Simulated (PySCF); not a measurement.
# NaF (SMILES [F][Na]): FCI/STO-6G

What is the energy change on altering one bond length of NaF at FCI/STO-6G? The job is set up through a Python script.

Program for the calculation: PySCF 2.14.0.

7 further runs of the same task are left out: 7 set aside as unsound or not needed.

**What is known from experiment.**

All values here are compiled ones from reference works and refer to the gas-phase monomer, not to the rock-salt crystal, where the Na–F distance is much longer, nor to the dimer Na₂F₂, which is also present in the vapour. They serve as general benchmarks rather than fine tests.

Structural measurements give the equilibrium Na–F distance, listed as 192.6 pm [2] and as 1.93 Å [1]; the second agrees with the first after rounding.

Vibrational spectroscopy gives a harmonic stretching wavenumber of 536 cm⁻¹ for the gas-phase molecule [7]. Another compilation has 536.1 cm⁻¹ and calls it the fundamental [2], but this too is most probably the harmonic constant. The distinction matters for a calculation, because anharmonicity places the fundamental of NaF below its harmonic wavenumber by roughly 7 cm⁻¹, far more than the last digit quoted.

Electrical measurements give the dipole moment, which is large, as expected for a strongly ionic molecule. The compiled magnitudes are 8.12 D [1] and 8.16 D [6], with a further entry of 27.22 × 10⁻³⁰ C m [2], which is equivalent to the higher of the two. The difference of 0.04 D, or about half a per cent, is probably not scatter: the lower value appears to refer to the equilibrium distance and the higher to the vibrational ground state.

Thermochemical data give the enthalpy of formation of the gas from the elements as −69.2 kcal/mol at 298.15 K [8]; this is an old compiled value. For the energy needed to break the bond, the tabulated figures are 113.9 kcal/mol [4], 114.5 kcal/mol [5] and 115 kcal/mol [3]. These three span 1.1 kcal/mol, or about one per cent of the bond energy.

Sources

[1] a printed reference work, on thermodynamic properties and molecular dipole moments tables
[2] a printed reference work, on ionic bonding in gas-phase alkali halide molecules
[3] a printed reference work, on lone pairs, electronegativity and diatomic bond energies
[4] a printed reference work, on bonding in heteronuclear diatomic molecules
[5] a printed reference work, on polar covalence and bond energies of gaseous halides
[6] a printed reference work, on bond lengths and dipole moments of small molecules
[7] a printed reference work, on vibrational frequencies versus valence and coordination number
[8] a printed reference work, on thermodynamic tables of gaseous halides and elements

The runs below aren't set against these values.

## Step 1: The molecule

NaF: 2 atoms, total charge 0, spin state singlet. SMILES: `[F][Na]`. The coordinates come from a PBE0-D4/def2-TZVP relaxation.

Bond lengths: F1–Na2 1.922 Å.

## Step 2: A single-point energy at FCI/STO-6G

Input file input.xyz:

```xyz
2
FNa
F     -0.804100     0.240100    -0.422400
Na     0.833600    -0.300300     0.426500
```

Input file input.py:

```python
from pyscf import gto, mcscf
from pyscf import fci

mol = gto.M(
    atom='input.xyz',
    verbose=3,
    basis='sto-6g',
    spin=0,
    max_memory=1860,
)

calc0 = mol.RHF()
calc0.conv_tol = 1e-10
calc0.kernel()
if not calc0.converged:
    calc0 = calc0.newton().run(calc0.mo_coeff, calc0.mo_occ)

cas = mcscf.CASCI(calc0, calc0.mo_coeff.shape[-1] - 2, (mol.nelec[0] - 2, mol.nelec[1] - 2))  # full CI above the frozen core
cas.fcisolver = fci.direct_spin0.FCI(mol)  # even spin states alone
cas.kernel()
print('<S^2> = %.4f' % cas.fcisolver.spin_square(cas.ci, cas.ncas, cas.nelecas)[0])
e_final = cas.e_tot
print('E = %.10f Eh' % e_final)
```

Command:

```sh
OMP_NUM_THREADS=1 python input.py
```

The program printed:

```text
converged SCF energy = -260.121323049066
CASCI E = -260.181352263483  E(CI) = -87.9163218481335  S^2 = 0.0000000
<S^2> = 0.0000
E = -260.1813522635 Eh
```

Wall time 2.8 s (1 thread of Intel Xeon Platinum 8259CL at 2.50GHz (Skylake/Cascade Lake), shared host); peak memory 0.17 GiB.

## Step 3: The distorted shape, same level

Input file input.py:

```python
from pyscf import gto, scf, mcscf
from pyscf import fci

mol = gto.M(
    atom='''
F   -1.622907   0.510286  -0.846828
Na   0.833600  -0.300300   0.426500
''',
    charge=0,
    verbose=3,
    basis='sto-6g',
    max_memory=1860,
)

mf = scf.RHF(mol)
mf.conv_tol = 1e-10
mf.kernel()
if not mf.converged:
    mf = mf.newton().run(mf.mo_coeff, mf.mo_occ)

cas = mcscf.CASCI(mf, mf.mo_coeff.shape[-1] - 2, (mol.nelec[0] - 2, mol.nelec[1] - 2))  # full CI above the frozen core
cas.fcisolver = fci.direct_spin0.FCI(mol)  # even spin states alone
cas.kernel()
print('<S^2> = %.4f' % cas.fcisolver.spin_square(cas.ci, cas.ncas, cas.nelecas)[0])
e_final = cas.e_tot
print('E(%s) = %.9f' % ('FCI', e_final))
```

Command:

```sh
OMP_NUM_THREADS=1 python input.py
```

The program printed:

```text
converged SCF energy = -259.933428460897
CASCI E = -260.012092168047  E(CI) = -81.9661406177842  S^2 = 0.0000000
<S^2> = 0.0000
E(FCI) = -260.012092168
```

Run time: 2.8 s. Hardware: 1 thread of Intel Xeon Platinum 8259CL at 2.50GHz (Skylake/Cascade Lake), shared host; peak memory 0.17 GiB.

## Step 4: Outcome

Level: FCI/STO-6G, 2 core orbitals frozen.

```
                                                          quantity          value
                                         first shape: total energy  -260.18135 Eh
                 first shape: dipole moment (Hartree–Fock density)         7.01 D
                  first shape: HOMO energy (Hartree–Fock orbitals)       -2.81 eV
                  first shape: LUMO energy (Hartree–Fock orbitals)       12.22 eV
                first shape: HOMO–LUMO gap (Hartree–Fock orbitals)       15.03 eV
          first shape: correlation energy (2 core orbitals frozen)      -60.0 mEh
                                     distorted shape: total energy  -260.01209 Eh
             distorted shape: dipole moment (Hartree–Fock density)        11.29 D
      distorted shape: correlation energy (2 core orbitals frozen)      -78.7 mEh
energy change with the F1–Na2 bond stretched from 1.922 to 2.883 Å       4.606 eV
```

What this shows: With the F1–Na2 bond stretched from 1.922 to 2.883 Å the energy rises by 4.61 eV (106 kcal/mol). The first shape isn't relaxed at this level, so the change isn't measured from a minimum. The minimal basis adds a large error of its own.
